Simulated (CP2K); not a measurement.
# SiH4 (silane): GFN2-xTB

Aim: the energy change on altering one bond length of SiH4 (silane) at GFN2-xTB, from 2 runs. 

The results are computed with CP2K 2026.2.

3 further runs of the same task are left out: 2 that didn't finish, 1 set aside as unsound or not needed.

**Experimental background.**

All values here are for the gas-phase molecule and come from reference works, so they suit general comparison rather than fine tests. The Si–H bond length is given as 1.480 ± 0.005 Å [3], with 1.479 Å [1] and 1.481 Å [2] beside it.

The vibrational fundamentals include the symmetric stretch ν₁ (a₁) at 2187.0 cm⁻¹, the antisymmetric stretch ν₃ (t₂) at 2190.6 cm⁻¹ and the bend ν₄ (t₂) at 914.2 cm⁻¹ [7]. Anharmonicity puts the observed stretches roughly 80 cm⁻¹ below harmonic frequencies, far more than the gap between the two.

The standard enthalpy of formation of the gas is 34.3 kJ/mol [4]; another compilation gives 8.2 kcal/mol at 298.15 K [6], which is the same value within rounding. Relative to a static reaction energy from solid silicon and H₂, zero-point motion raises the enthalpy by about 20 kJ/mol, and thermal terms at room temperature lower it by about 10 kJ/mol.

The first ionisation energy is 11.00 ± 0.02 eV [10]. This corresponds to the adiabatic threshold; vertical ionisation lies more than 1 eV higher, because the cation distorts strongly from the tetrahedral shape.

For the Si 2p core level, Rydberg series limits in soft X-ray absorption lie at 107.2 eV (2p₃/₂) and 107.8 eV (2p₁/₂) [9]. The difference of 0.6 eV is the spin-orbit splitting. Photoelectron spectroscopy gives a Si 2p binding energy of 107.1 eV [12], slightly below both limits.

Gas-kinetic measurements give Arrhenius activation energies for hydrogen abstraction. For attack by CF₃ they are 4.9 kcal/mol with SiH₄ and 6.0 kcal/mol with SiD₄; for CH₃ they are 6.9 and 8.2 kcal/mol [8]. Deuteration thus raises the activation energy by 1.1 and 1.3 kcal/mol, in the direction expected from the lower zero-point energy of the Si–D bond. These are fitted rate parameters, not classical barrier heights.

The remaining values are less secure. The bend ν₂ (e) is listed at 974.6 cm⁻¹ [7], a little above the usual value of about 970 cm⁻¹. Stretching frequencies of 2180 cm⁻¹ (symmetric) and 2183 cm⁻¹ (antisymmetric) [1] are old and several cm⁻¹ too low. A formation enthalpy of 30.54 kJ/mol [5] is likewise an older figure, below the now usual 34 kJ/mol. The average dipole polarizability of 5.44 × 10⁻²⁴ cm³ [11] is unusually high, the usual value being about 4.8 × 10⁻²⁴ cm³.

Sources

[1] a printed reference work, on XH stretching frequencies of simple hydrides
[2] a printed reference work, on equilibrium geometries of small hydride molecules
[3] a printed reference work, on bond lengths and angles of inorganic molecules
[4] a printed reference work, on standard thermodynamic data of inorganic substances
[5] a printed reference work, on standard thermochemical data of inorganic and organic substances
[6] a printed reference work, on standard thermochemical properties of inorganic compounds
[7] a printed reference work, on vibrational frequencies of small polyatomic molecules
[8] a printed reference work, on gas-phase hydrogen abstraction by radicals from silanes
[9] a printed reference work, on synchrotron absorption and photoionization spectroscopy of molecules
[10] a printed reference work, on ionisation energies of gas-phase atoms and small molecules
[11] a printed reference work, on average electric dipole polarizabilities of molecules
[12] a printed reference work, on core-level binding energies from photoelectron spectroscopy

The runs below aren't set against these values.

## 1. The molecule

SiH4: 5 atoms, total charge 0, spin state singlet. As SMILES, `[SiH4]`. The coordinates come from a PBE0-D4/def2-TZVP relaxation.

Bond lengths: Si1–H2 1.485 Å, Si1–H3 1.485 Å, Si1–H4 1.485 Å, Si1–H5 1.485 Å. Angles: H2–Si1–H3 109.5°, H2–Si1–H4 109.5°, H2–Si1–H5 109.5°, H3–Si1–H4 109.5°, H3–Si1–H5 109.5°, H4–Si1–H5 109.5°.

## 2. A single-point energy at GFN2-xTB

Input file run.inp:

```
&GLOBAL
    PROJECT run
    RUN_TYPE ENERGY
    PRINT_LEVEL MEDIUM
&END

&FORCE_EVAL
    METHOD QUICKSTEP
    &DFT
        &QS
            METHOD XTB
            EPS_DEFAULT 1.0E-10
            &XTB
                GFN_TYPE TBLITE
                &TBLITE
                    METHOD GFN2
                &END
                CHECK_ATOMIC_CHARGES F
            &END
        &END
        &POISSON
            PERIODIC NONE
            POISSON_SOLVER ANALYTIC
        &END
        &SCF
            SCF_GUESS ATOMIC
            EPS_SCF 1.0E-07
            MAX_SCF 150
            ADDED_MOS 4
            &DIAGONALIZATION
                ALGORITHM STANDARD
            &END
            &MIXING
                METHOD DIRECT_P_MIXING
                ALPHA 0.4
            &END
            &SMEAR ON
                METHOD FERMI_DIRAC
                ELECTRONIC_TEMPERATURE [K] 300
            &END
        &END
        &PRINT
            &MOMENTS
                PERIODIC F
                REFERENCE COM
                MAX_MOMENT 1
            &END
            &MO ON
                ENERGIES T
                OCCUPATION_NUMBERS T
                NDIGITS 6
                &EACH
                    QS_SCF 0
                &END
                ADD_LAST NUMERIC
            &END
            &HIRSHFELD OFF
            &END
        &END
    &END
    &SUBSYS
        &CELL
            ABC 10.3 10.1 10.2
            PERIODIC NONE
        &END
        &COORD
            Si     5.331700     4.728250     5.295750
            H      6.299300     4.039850     6.186750
            H      4.000700     4.773150     5.951850
            H      5.226600     3.987950     4.013250
            H      5.800200     6.112050     5.031650
        &END
    &END
&END
```

Launch:

```console
$ OMP_NUM_THREADS=1 cp2k.psmp -i run.inp > run.out 2>&1
```

What it wrote:

```text
CP2K| version string:                                       CP2K version 2026.2
[...]
 GLOBAL| Method name                                                        CP2K
[...]
 GLOBAL| Run type                                                         ENERGY
[...]
                             - Atoms:                                          5
[...]
                             - Spherical basis functions:                     13
[...]
 Number of electrons:                                                          8
[...]
  *** SCF run converged in    11 steps ***
[...]
  Fermi energy:                                                -0.21760834308823
[...]
 TB_DIPOLE| Moment [Debye]         -0.00001199      -0.00007118      -0.00048468
 TB_DIPOLE| Derivative [a.u.]       0.00000000       0.00000000       0.00000000
[...]
 ENERGY| Total FORCE_EVAL ( QS ) energy [hartree]             -3.763119478257926
[...]
```

Run time: 0.88 s. Hardware: 1 thread of Intel Xeon Platinum 8488C (Sapphire Rapids), shared host; peak memory 0.19 GiB.

## 3. The distorted shape

Input file mol.inp:

```
&GLOBAL
   PROJECT mol
   RUN_TYPE ENERGY
   PRINT_LEVEL MEDIUM
&END GLOBAL

&FORCE_EVAL
   METHOD Quickstep
   &DFT
      &QS
         METHOD XTB
         EPS_DEFAULT 1.0E-10
         &XTB
            GFN_TYPE TBLITE
            &TBLITE
               METHOD GFN2
            &END TBLITE
            CHECK_ATOMIC_CHARGES F
         &END XTB
      &END QS
      &POISSON
         PERIODIC NONE
         POISSON_SOLVER ANALYTIC
      &END POISSON
      &SCF
         SCF_GUESS ATOMIC
         EPS_SCF 1.0E-07
         MAX_SCF 150
         ADDED_MOS 4
         &DIAGONALIZATION
            ALGORITHM STANDARD
         &END DIAGONALIZATION
         &MIXING
            METHOD DIRECT_P_MIXING
            ALPHA 0.4
         &END MIXING
         &SMEAR ON
            METHOD FERMI_DIRAC
            ELECTRONIC_TEMPERATURE [K] 300
         &END SMEAR
      &END SCF
      &PRINT
         &MOMENTS
            PERIODIC F
            REFERENCE COM
            MAX_MOMENT 1
         &END MOMENTS
         &MO ON
            ENERGIES T
            OCCUPATION_NUMBERS T
            NDIGITS 6
            &EACH
               QS_SCF 0
            &END EACH
            ADD_LAST NUMERIC
         &END MO
         &HIRSHFELD OFF
         &END HIRSHFELD
      &END PRINT
   &END DFT
   &SUBSYS
      &CELL
         ABC 10.3 11.2 10.2
         PERIODIC NONE
      &END CELL
      &COORD
         Si     5.331700     4.724750     5.295750
         H      6.299300     4.036350     6.186750
         H      4.000700     4.769650     5.951850
         H      5.226600     3.984450     4.013250
         H      6.174986     7.215550     4.820378
      &END COORD
   &END SUBSYS
&END FORCE_EVAL
```

Launch:

```console
$ OMP_NUM_THREADS=1 cp2k.psmp mol.inp > mol.out
```

What it wrote:

```text
CP2K| version string:                                       CP2K version 2026.2
[...]
 GLOBAL| Method name                                                        CP2K
[...]
 GLOBAL| Run type                                                         ENERGY
[...]
                             - Atoms:                                          5
[...]
                             - Spherical basis functions:                     13
[...]
 Number of electrons:                                                          8
[...]
  *** SCF run converged in    19 steps ***
[...]
  Fermi energy:                                                -0.32463308537159
[...]
 TB_DIPOLE| Moment [Debye]         -0.92843019      -2.74235449       0.52299882
 TB_DIPOLE| Derivative [a.u.]       0.00000000       0.00000000       0.00000000
[...]
 ENERGY| Total FORCE_EVAL ( QS ) energy [hartree]             -3.659720482152833
[...]
```

Wall time 0.88 s (1 thread of Intel Xeon Platinum 8488C (Sapphire Rapids), shared host); peak memory 0.19 GiB.

## 4. Outcome

Level: GFN2-xTB.

| quantity | value |
| --- | --- |
| first shape: total energy | -3.76312 Eh |
| first shape: dipole moment (from atomic charges alone) | 0.00 D |
| first shape: HOMO energy | -11.59 eV |
| first shape: LUMO energy | -4.98 eV |
| first shape: HOMO–LUMO gap | 6.61 eV |
| distorted shape: total energy | -3.65972 Eh |
| distorted shape: dipole moment (from atomic charges alone) | 2.94 D |
| distorted shape: HOMO energy | -9.69 eV |
| distorted shape: LUMO energy | -7.98 eV |
| distorted shape: HOMO–LUMO gap | 1.71 eV |
| energy change with the Si1–H5 bond stretched from 1.485 to 2.672 Å | 2.814 eV |

What this shows: One bond (distorted shape) is far stretched, which a spin-restricted single reference describes badly. With the Si1–H5 bond stretched from 1.485 to 2.672 Å the energy rises by 2.81 eV (65 kcal/mol). The first shape isn't relaxed at this level, so the change isn't measured from a minimum. A restricted reference can't describe the breaking bond well at this length. The dipole (distorted shape) comes from point charges on the atoms alone, without atomic dipoles, so it is partial.
